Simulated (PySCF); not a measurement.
**SbH3 (SMILES [H][Sb]([H])[H]) at CCSDTQ/STO-6G**

What is the energy change on altering one bond length of SbH3 at CCSDTQ/STO-6G? Input form: a Python script.

Program for the calculation: PySCF 2.14.0.

10 further runs of the same task are left out: 10 set aside as unsound or not needed.

**What is known from experiment.**

The values are for the gas and come from reference works. The best established concern the shape of the molecule, a threefold-symmetric pyramid with bond angles close to 90°. Microwave spectroscopy gives an Sb–H bond length of 1.704 Å and an H–Sb–H angle of 91.6° [6]. Other compiled bond lengths are 1.7073 ± 0.0025 Å [5] and, as an effective ground-state (r₀) length, 1.71 Å [4]. Other compiled angles are 91.5° [9] and 91.7° [8]. Among these values the lengths span 0.006 Å and the angles 0.2°. The compiled rotational constant is 2.94 cm⁻¹ [4]. It fits this geometry if it refers to rotation about an axis perpendicular to the threefold axis; the constant about the threefold axis itself would be near 2.8 cm⁻¹.

The four fundamentals are equally well placed. Infrared/Raman spectroscopy of the gas puts the symmetric Sb–H stretch ν₁ at 1891 cm⁻¹ and the degenerate stretch ν₃ at 1894 cm⁻¹, so the two nearly coincide [12]. The same source gives 782 cm⁻¹ for the symmetric deformation ν₂ and 831 cm⁻¹ for the degenerate deformation ν₄ [12]. The compiled values 781.5 and 830.9 cm⁻¹ [10] are the same to within rounding. In SbD₃, ν₄ falls to 593 cm⁻¹ [11], lower by a factor of about 1.4, as expected for a motion carried almost wholly by the light atoms.

The first ionisation energy is 9.54 ± 0.03 eV [7], and the ultraviolet absorption has a maximum at 197 nm [13], or about 6.3 eV. The bond dissociation energy for H₂Sb–H is given as 288.3 kJ/mol [13]; the source heads it as a well depth, but it appears to be a dissociation enthalpy near 298 K. Against a static calculation, anharmonicity places the observed stretching fundamentals some 70 cm⁻¹ below the harmonic wavenumbers, and zero-point energy places the H₂Sb–H dissociation energy at 0 K roughly 20 kJ/mol below the well depth; the enthalpy at 298 K lies roughly 6 kJ/mol above the 0 K value.

The electric dipole moment is small. A compiled value of 0.116 D goes back to work of 1951 [15], and the 0.12 D given elsewhere [14] agrees with it to two figures.

The nuclear quadrupole coupling constants e²Qq are also old, from work of 1955. For SbH₃ they are 458.7 ± 0.8 MHz for ¹²¹Sb and 586.0 ± 0.8 MHz for ¹²³Sb [15]. For SbD₃ they are 465.4 ± 0.8 and 592.8 ± 0.8 MHz [15]. Deuteration thus raises the constant by nearly 7 MHz for either nucleus, well beyond the quoted uncertainties. In both species the ¹²³Sb constant is larger by rather more than a quarter, in keeping with the larger quadrupole moment of that nucleus.

The least settled quantity here is the enthalpy of formation of the gas from the elements. The compiled values of 34.681 kcal/mol at 298.15 K [1] and 145.11 kJ/mol [3] are the same figure in different units. Another compiled value at 298.15 K is 34 kcal/mol [2], lower by about 0.7 kcal/mol, which is more than rounding explains.

Sources

[1] a printed reference work, on standard thermochemical properties of inorganic compounds
[2] a printed reference work, on standard thermodynamic data of elements and inorganic compounds
[3] a printed reference work, on standard thermodynamic data of inorganic and small organic substances
[4] a printed reference work, on rotational constants and geometries of four-atomic molecules
[5] a printed reference work, on bonding and structure of organoarsenic and organoantimony compounds
[6] a printed reference work, on gas-phase molecular structures of inorganic molecules
[7] a printed reference work, on ionisation energies of gas-phase atoms and small molecules
[8] a printed reference work, on bond lengths and angles of gas-phase molecules
[9] a printed reference work, on XH stretching frequencies of simple hydrides
[10] a printed reference work, on vibrational frequencies and rotational constants of small molecules
[11] a printed reference work, on vibrational frequencies of pyramidal XH3 molecules
[12] a printed reference work, on spectroscopy and analysis of organoarsenic and related compounds
[13] a printed reference work, on structure and properties of AH3 type molecules
[14] a printed reference work, on dielectric and dipole properties of inorganic substances
[15] a printed reference work, on properties of arsenic, antimony and bismuth trihydrides

This is context; the session makes no direct comparison.

**1. Starting point**

SbH3 has 4 atoms, charge 0, and is taken as a singlet. SMILES: `[H][Sb]([H])[H]`. The shape comes from GFN2-xTB, which is rough for such elements, and wasn't checked as a minimum.

Bond lengths: Sb1–H2 1.686 Å, Sb1–H3 1.685 Å, Sb1–H4 1.686 Å. Angles: H2–Sb1–H3 88.9°, H2–Sb1–H4 88.6°, H3–Sb1–H4 88.8°.

**2. The energy at CCSDTQ/STO-6G**

input.py

```python
from pyscf import gto, cc

mol = gto.Mole()
mol.atom = '''
Sb    -0.010186     0.013152     1.408432
H      2.575338    -0.058506    -0.450511
H     -1.240889     2.250928    -0.494012
H     -1.324263    -2.205575    -0.463909
'''
mol.verbose = 3
mol.max_memory = 1860
mol.basis = 'sto-6g'
mol.unit = 'bohr'
mol.spin = 0
mol.build()

mf = mol.RHF()
mf.conv_tol = 1e-10
mf.kernel()
if not mf.converged:
    mf = mf.newton().run(mf.mo_coeff, mf.mo_occ)

mycc = cc.CCSDTQ(mf, frozen=18)
mycc.kernel()
etot = mycc.e_tot
print(f'total energy: {etot:.8f} hartree')
```

The run is started by

```bash
$ OMP_NUM_THREADS=1 python input.py
```

Standard output:

```text
converged SCF energy = -6285.40254905723
_make_eris_incore_RCCSDTQ
RCCSDTQ converged
E(RCCSDTQ) = -6285.461362532048   E_corr = -0.0588134748168081
E_corr(same-spin) = -0.00010127919114696
E_corr(oppo-spin) = -0.0587121956256611
total energy: -6285.46136253 hartree
```

Wall time 6.3 s (1 thread of Arm Neoverse V1, shared host); peak memory 0.14 GiB.

**3. The distorted shape, same level**

input.xyz

```xyz
4
H3Sb
Sb     0.776138    -1.414085     1.953411
H      2.144338    -1.452005     0.969701
H     -0.656650     1.191140    -0.261420
H      0.080758    -2.588185     0.962611
```

job.py

```python
from pyscf import gto, scf, cc

mol = gto.M(
    atom='input.xyz',
    verbose=4,
    max_memory=1860,
    spin=0,
    basis='sto-6g',
)

calc0 = scf.RHF(mol)
calc0.conv_tol = 1e-10
calc0.kernel()
if not calc0.converged:
    calc0 = calc0.newton().run(calc0.mo_coeff, calc0.mo_occ)

mycc = cc.CCSDTQ(calc0, frozen=18)
mycc.kernel()
e_final = mycc.e_tot
print('E = %.10f Eh' % e_final)
```

The run is started by

```bash
$ OMP_NUM_THREADS=1 python job.py
```

Standard output:

```text
PySCF version 2.14.0

[INPUT] num. atoms = 4
[INPUT] num. electrons = 54
[INPUT] charge = 0
[INPUT] spin (= nelec alpha-beta = 2S) = 0
[INPUT] symmetry False subgroup None
[INPUT] Mole.unit = angstrom
[INPUT] Symbol           X                Y                Z      unit          X                Y                Z       unit  Magmom
[INPUT]  1 Sb     0.776138000000  -1.414085000000   1.953411000000 AA    1.466688254868  -2.672233366856   3.691411798713 Bohr   0.0
[INPUT]  2 H      2.144338000000  -1.452005000000   0.969701000000 AA    4.052211538498  -2.743891781499   1.832469312717 Bohr   0.0
[INPUT]  3 H     -0.656650000000   1.191140000000  -0.261420000000 AA   -1.240888659696   2.250928376014  -0.494012203484 Bohr   0.0
[INPUT]  4 H      0.080758000000  -2.588185000000   0.962611000000 AA    0.152610502368  -4.890960809707   1.819071154494 Bohr   0.0

[... 52 lines left out ...]
converged SCF energy = -6285.09595606128
[... 24 lines left out ...]
Init t2, MP2 energy = -6285.247488385845  E_corr(MP2) -0.151532324562
[... 17 lines left out ...]
RCCSDTQ converged
[... 3 lines left out ...]
E = -6285.3229785691 Eh
```

It took 9.3 s on 1 thread of Arm Neoverse V1, shared host; peak memory 0.12 GiB.

**4. What came out**

Level: CCSDTQ/STO-6G, 18 core orbitals frozen.

```
                                                          quantity           value
                                         first shape: total energy  -6285.46136 Eh
                 first shape: dipole moment (Hartree–Fock density)          0.59 D
                  first shape: HOMO energy (Hartree–Fock orbitals)        -6.99 eV
                  first shape: LUMO energy (Hartree–Fock orbitals)         9.00 eV
                first shape: HOMO–LUMO gap (Hartree–Fock orbitals)        15.99 eV
         first shape: correlation energy (18 core orbitals frozen)       -58.8 mEh
                                        first shape: T1 diagnostic           0.004
                                     distorted shape: total energy  -6285.32298 Eh
             distorted shape: dipole moment (Hartree–Fock density)          1.59 D
              distorted shape: HOMO energy (Hartree–Fock orbitals)        -4.09 eV
              distorted shape: LUMO energy (Hartree–Fock orbitals)         0.88 eV
            distorted shape: HOMO–LUMO gap (Hartree–Fock orbitals)         4.97 eV
     distorted shape: correlation energy (18 core orbitals frozen)      -227.0 mEh
                                    distorted shape: T1 diagnostic           0.025
energy change with the Sb1–H3 bond stretched from 1.685 to 3.707 Å        3.766 eV
```

In words: With the Sb1–H3 bond stretched from 1.685 to 3.707 Å the energy rises by 3.77 eV (87 kcal/mol). The first shape isn't relaxed at this level, so the change isn't measured from a minimum. The minimal basis adds a large error of its own. Mulliken charges (first shape) of the mean-field density run from -0.14 on H2 to +0.42 on Sb1. Relativity is left out (first shape) although the molecule holds a heavy atom. Relativity is left out (distorted shape) although the molecule holds a heavy atom.
